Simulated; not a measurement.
# GeH3F (SMILES [F][GeH3]): MP2/aug-cc-pVDZ

Aim: the vertical singlet–triplet gap of GeH3F at MP2/aug-cc-pVDZ, from 2 runs. 

The calculation is run with an electronic-structure code.

55 further runs of the same task are left out: 6 that didn't finish, 49 set aside as unsound or not needed.

**What is known from experiment.**

Vibrational spectroscopy of the gas gives all six fundamentals of this C₃ᵥ molecule, here as compiled values. The Ge–H stretches lie at 2120.6 cm⁻¹ (ν₁, a₁) and 2131.8 cm⁻¹ (ν₄, e) [1]. The GeH₃ deformations follow at 859.0 cm⁻¹ (ν₂, a₁) and 874.2 cm⁻¹ (ν₅, e), the Ge–F stretch at 689.1 cm⁻¹ (ν₃, a₁) and the GeH₃ rock at 642.5 cm⁻¹ (ν₆, e) [1]. These are observed fundamentals, so they include anharmonicity. It matters most for the Ge–H stretches, where harmonic wavenumbers lie higher by very roughly 70 cm⁻¹.

Microwave and infrared spectroscopy together give a Ge–F bond length of 1.732 Å in the gas, also a compiled value [2]. Zero-point motion generally makes a bond length derived from rotational constants slightly longer than the equilibrium one, here by perhaps a few thousandths of an ångström.

Photoelectron spectroscopy of the gas gives a compiled vertical ionisation energy of 12.3 eV for the 2e orbital [3]. The label counts valence orbitals only, since an all-electron numbering would also include e orbitals of the germanium core. The matching calculated quantity is the energy difference between cation and neutral molecule, both at the neutral geometry; an adiabatic value would also include the relaxation of the cation.

Sources

[1] a printed reference work, on vibrational frequencies of small polyatomic molecules
[2] a printed reference work, on gas-phase molecular structures, bond lengths and angles
[3] a printed reference work, on photoelectron ionization energies of small inorganic molecules

This is context; the session makes no direct comparison.

### Step 1. Starting point

GeH3F: 5 atoms, total charge 0, spin state singlet. SMILES: `[F][GeH3]`. The coordinates come from a PBE0-D4/def2-TZVP relaxation.

Bond lengths: F1–Ge2 1.742 Å, Ge2–H3 1.533 Å, Ge2–H4 1.533 Å, Ge2–H5 1.533 Å. Angles: F1–Ge2–H3 106.2°, F1–Ge2–H4 106.2°, F1–Ge2–H5 106.3°, H3–Ge2–H4 112.5°, H3–Ge2–H5 112.5°, H4–Ge2–H5 112.5°.

### Step 2. The energy at MP2/aug-cc-pVDZ

job.yaml

```yaml
crystal:
  periodic: [false, false, false]
  atoms:
    - symbol: F
      position_ang: [-1.046500, 0.474300, 1.162200]
    - symbol: Ge
      position_ang: [0.068200, -0.041600, -0.072800]
    - symbol: H
      position_ang: [1.331000, -0.512000, 0.658600]
    - symbol: H
      position_ang: [-0.627800, -1.178000, -0.831200]
    - symbol: H
      position_ang: [0.325100, 1.183600, -0.958100]
basis:
  gaussian:
    orbitals: aug-cc-pVDZ
correlation:
  method: mp2
  frozen_orbitals: {F: 1, Ge: 9, H: 0}
accuracy: high
```

Run with:

```sh
$ dft run job.yaml --threads 1 --pin off --max-ram 3480MiB --events-out events.jsonl --progress --plain --runs-dir runs
```

Log:

```text
Warning: RAYON_NUM_THREADS=1 ignored (pool sized by the plan → 1); use --threads N
Functional definition: HF
  name "HF"
  exchange = exact_x
  correlation = 0
1740 factors; integrals over basis functions are off by at most 4.5e-9 eV
mean field evaluation 1: about -59225.5372 eV, gradient 2.8e1 eV
mean field evaluation 2: about -59225.5556 eV, gradient 2.8e1 eV
mean field evaluation 4: about -59227.1525 eV, gradient 1.7e0 eV
mean field evaluation 8: about -59227.1672 eV, gradient 2.2e-4 eV
mean field -59227.16715714 eV, -2176.5582474091 hartree, gradient 1.1e-8 eV, S^2 0.000000; 0 other end points of the search recorded, 0 dependent functions left out
10 core orbitals not correlated: weight in the atoms' cores, before any rotation towards them, 1.000 or more for the frozen orbitals, at most 0.000 for the correlated occupied ones
reference -59227.16715714 eV, -2176.5582474091 hartree; 12, 12 occupied and 64, 64 virtual orbitals, 1740 factors
second order -9.26833278 eV of doubles, -0.00000000 eV of singles
Total energy: -59236.43548992 eV, -2176.8988523566 hartree
```

It took 2.6 s on 1 thread of Arm Neoverse V2, shared host; peak memory 0.22 GiB.

### Step 3. The triplet at the same level

run.yaml

```yaml
crystal:
  periodic: [false, false, false]
  atoms:
    - {symbol: F, position_ang: [-1.046500, 0.474300, 1.162200]}
    - {symbol: Ge, position_ang: [0.068200, -0.041600, -0.072800]}
    - {symbol: H, position_ang: [1.331000, -0.512000, 0.658600]}
    - {symbol: H, position_ang: [-0.627800, -1.178000, -0.831200]}
    - {symbol: H, position_ang: [0.325100, 1.183600, -0.958100]}
basis:
  gaussian: {orbitals: aug-cc-pVDZ}
accuracy: high
magnetization: {spin_polarized: true, initial_magnetization: 2}
correlation: {method: mp2, frozen_orbitals: {F: 1, Ge: 9, H: 0}}
```

Run with:

```sh
$ dft run run.yaml --threads 1 --pin off --max-ram 3480MiB --events-out events.jsonl --progress --plain --runs-dir runs
```

Log, shortened:

```text
Warning: RAYON_NUM_THREADS=1 ignored (pool sized by the plan → 1); use --threads N
[... 2 set-up lines as earlier in the session ...]
[...]
1740 factors; integrals over basis functions are off by at most 4.5e-9 eV
[...]
mean field -59219.27666551 eV, -2176.2682771899 hartree, gradient 2.7e-8 eV, S^2 2.011219; 22 other end points of the search recorded, 0 dependent functions left out
10 core orbitals not correlated: weight in the atoms' cores, before any rotation towards them, 1.000 or more for the frozen orbitals, at most 0.000 for the correlated occupied ones
reference -59219.27666551 eV, -2176.2682771899 hartree; 13, 11 occupied and 63, 65 virtual orbitals, 1740 factors
second order -9.26586360 eV of doubles, -0.00000000 eV of singles
Total energy: -59228.54252910 eV, -2176.6087913965 hartree
```

It took 27 s on 1 thread of Arm Neoverse V2, shared host; peak memory 0.39 GiB.

### Step 4. Results

Level: MP2/aug-cc-pVDZ, 10 core orbitals frozen.

```
                                             quantity           value
                                singlet: total energy  -2176.89885 Eh
singlet: correlation energy (10 core orbitals frozen)      -340.6 mEh
                                triplet: total energy  -2176.60879 Eh
triplet: correlation energy (10 core orbitals frozen)      -340.5 mEh
           triplet: ⟨S²⟩ of the reference determinant           2.011
     vertical energy of the triplet above the singlet        7.893 eV
```

**Reading.** At this shape the triplet lies 7.89 eV (182 kcal/mol) above the singlet.
